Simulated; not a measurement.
**Tin tetrachloride (SnCl₄): up Jacob's ladder to CCSD(T)**

Aim: compute tin tetrachloride (SnCl₄) with functionals from several rungs and with coupled cluster. The yardstick is the atomisation energy at the CCSD(T) limit.

The runs use an electronic-structure code, Gaussian basis; functionals in def2-TZVPP, the program's frozen cores in correlated methods.

Levels to be run: LDA (SPW92), PBE-D4, revPBE-D4, BLYP-D4, r2SCAN-D4, B97M-V, PBE0-D4, B3LYP-D4, r2SCANh-D4, r2SCAN0-D4, HSE06-D4, BHLYP-D4, CAM-B3LYP-D4, LC-ωPBE, ωB97X-V, ωB97M-V, B2PLYP, PBE-QIDH; CCSD(T)/def2-SVP; CCSD(T)/def2-TZVPP; MP2/def2-QZVPP; extrapolation to the limit; RPA on PBE.

### Step 1. The geometry

An earlier PBE0-D4 in a triple-zeta def2 set relaxation fixed the geometry. Sn takes the def2 core potential; no spin-orbit term is included.

SMILES `[Cl][Sn]([Cl])([Cl])[Cl]`, 5 atoms, charge 0, spin multiplicity 1.

Atoms are counted from 1 here; the program's logs count them from 0.

Bond lengths: Cl1–Sn2 2.288 Å, Sn2–Cl3 2.288 Å, Sn2–Cl4 2.288 Å, Sn2–Cl5 2.288 Å. Angles: Cl1–Sn2–Cl3 109.5°, Cl1–Sn2–Cl4 109.5°, Cl1–Sn2–Cl5 109.5°, Cl3–Sn2–Cl4 109.5°, Cl3–Sn2–Cl5 109.5°, Cl4–Sn2–Cl5 109.5°.

### Step 2. LDA

This LDA is Slater exchange with PW92 correlation.

Input file in.yaml:

```yaml
crystal:
  periodic: [false, false, false]
  atoms:
    - {symbol: Cl, position_ang: [-1.086114, -0.176429, 1.993040]}
    - {symbol: Sn, position_ang: [0.009980, -0.014739, -0.008280]}
    - {symbol: Cl, position_ang: [1.909029, -1.288394, 0.057374]}
    - {symbol: Cl, position_ang: [-1.352422, -0.763152, -1.686551]}
    - {symbol: Cl, position_ang: [0.569429, 2.169016, -0.396983]}
basis:
  gaussian: {orbitals: def2-TZVPP}
hamiltonian: {xc: lda}
output: {orbitals: {seedname: orbitals}}
```

The run is started by

```console
$ dft run in.yaml --threads 4 --pin off --events-out ev --progress --plain --max-ram 10444MiB
```

Further steps of the session: PBE-D4 (GGA); revPBE-D4 (GGA); BLYP-D4 (GGA); r2SCAN-D4 (meta-GGA); B97M-V (meta-GGA); B3LYP-D4 (hybrid); r2SCANh-D4 (hybrid); r2SCAN0-D4 (hybrid); HSE06-D4 (hybrid); BHLYP-D4 (hybrid); CAM-B3LYP-D4 (range-separated); LC-ωPBE (range-separated); ωB97X-V (range-separated); ωB97M-V (range-separated); B2PLYP (double hybrid); PBE-QIDH (double hybrid); CCSD(T) in def2-SVP; CCSD(T) in def2-TZVPP; MP2 in def2-QZVPP; RPA on PBE orbitals.

**Question.** What will the summary of the whole plan be? Wanted: atomisation energy, CCSD(T)/CBS; farthest beyond LDA; mean size of error, GGA; mean size of error, meta-GGA; mean size of error, hybrid; mean size of error, range-separated; mean size of error, double hybrid; gap, smallest and largest; T1 diagnostic.

As calculated:

```
                               quantity                                      value
        atomisation energy, CCSD(T)/CBS                             320.4 kcal/mol
functionals within 3.2 kcal/mol (1.0 %)                 PBE-D4, r2SCAN-D4, ωB97X-V
                    farthest beyond LDA                  BHLYP-D4 (-23.3 kcal/mol)
                mean size of error, GGA                               9.7 kcal/mol
           mean size of error, meta-GGA                               5.1 kcal/mol
             mean size of error, hybrid                              10.2 kcal/mol
    mean size of error, range-separated                               8.6 kcal/mol
      mean size of error, double hybrid                              11.6 kcal/mol
              gap, smallest and largest  4.07 eV (LDA (SPW92)), 11.69 eV (LC-ωPBE)
                          T1 diagnostic                                     0.0107
triples share of the correlation energy                                      4.0 %
```

**Reading.** The LDA atomisation energy is off by 49.3 kcal/mol (15 %): it overbinds. PBE-D4 is off by +2.2 kcal/mol. Double hybrids carry the basis error of their MP2 part in triple zeta, and no dispersion term here, so their miss is partly the set-up's. Taken by rung, meta-GGA functionals do best (5.1 kcal/mol on average) and double hybrid ones worst beyond LDA (11.6 kcal/mol). RPA and LDA stand outside this count. Misses under about 3.2 kcal/mol are within the doubt on the reference itself, which lacks core-valence correlation, spin-orbit coupling and higher excitations, and its outer-core shells are covered unevenly. All levels share the lack of spin-orbit coupling, which lowers the free heavy atoms and so the true binding. Hartree-Fock recovers 68 % of the binding; the rest is correlation. CCSD(T) in def2-SVP is off by -42.7 kcal/mol, more than most functionals: a good method in a small basis is no reference. Orbital gaps span 4.1 to 11.7 eV; exact exchange widens them. Correlated methods include outer-core shells of Sn, which these sets cover unevenly.

**Sources of the measured values.**

Photoelectron spectroscopy of the gas gives a vertical ionisation energy of 12.13 ± 0.02 eV for the 1t₁ orbital, which is a chlorine lone-pair level by symmetry, and an adiabatic value of 11.88 ± 0.05 eV [1]. The vertical energies of the deeper 2t₂ and 2a₁ orbitals are 14.29 ± 0.01 and 17.36 ± 0.05 eV [1]. The vertical values correspond to a cation held at the geometry of the neutral molecule, the adiabatic one to a relaxed cation.

Vibrational spectroscopy of the gas places the symmetric stretch ν₁ (A₁) at 369.1 cm⁻¹ and the antisymmetric stretch ν₃ (F₂) at 408.2 cm⁻¹, with the bends ν₂ (E) at 95.2 cm⁻¹ and ν₄ (F₂) at 126.1 cm⁻¹ [4]. Anharmonicity puts observed stretching fundamentals slightly below harmonic wavenumbers. The choice of chlorine isotope matters more: only chlorine moves in ν₁, so replacing all ³⁵Cl by ³⁷Cl lowers it by about 10 cm⁻¹.

Gas-phase structural work gives an Sn–Cl bond length of 2.281 Å [2], which fixes the whole geometry of the tetrahedral molecule. Vibrational averaging tends to make a measured bond length slightly longer than the equilibrium distance found by minimising the energy.

Compiled thermochemistry gives a standard enthalpy of formation from the elements of −471.5 kJ/mol [3]. This refers to the gaseous molecule and not to the liquid, the usual form of the compound at room temperature, whose enthalpy of formation is more negative.

Sources

[1] a printed reference work, on photoelectron ionization energies of small inorganic molecules
[2] a printed reference work, on bond lengths and angles of gas-phase molecules
[3] a printed reference work, on standard thermochemical data of inorganic compounds
[4] a printed reference work, on vibrational frequencies of tetrahedral halogeno compounds

Time and hardware: 22 of the runs behind this (inputs of 5 atoms) needed 0.9 to 95 s of wall time each (median 3.9 s), on 4 threads of Arm Neoverse V2. Of these: BLYP-D4/def2-TZVPP single point, 1.4 s; LC-wPBE/def2-TZVPP single point, 2 s; BHLYP-D4/def2-TZVPP single point, 3 s; r2SCANh-D4/def2-TZVPP single point, 4.7 s; wB97X-V/def2-TZVPP single point, 7 s; CCSD(T)/def2-TZVPP single point, 95 s. Each time covers all that its run computed. The hosts were shared, and the program was a development build.
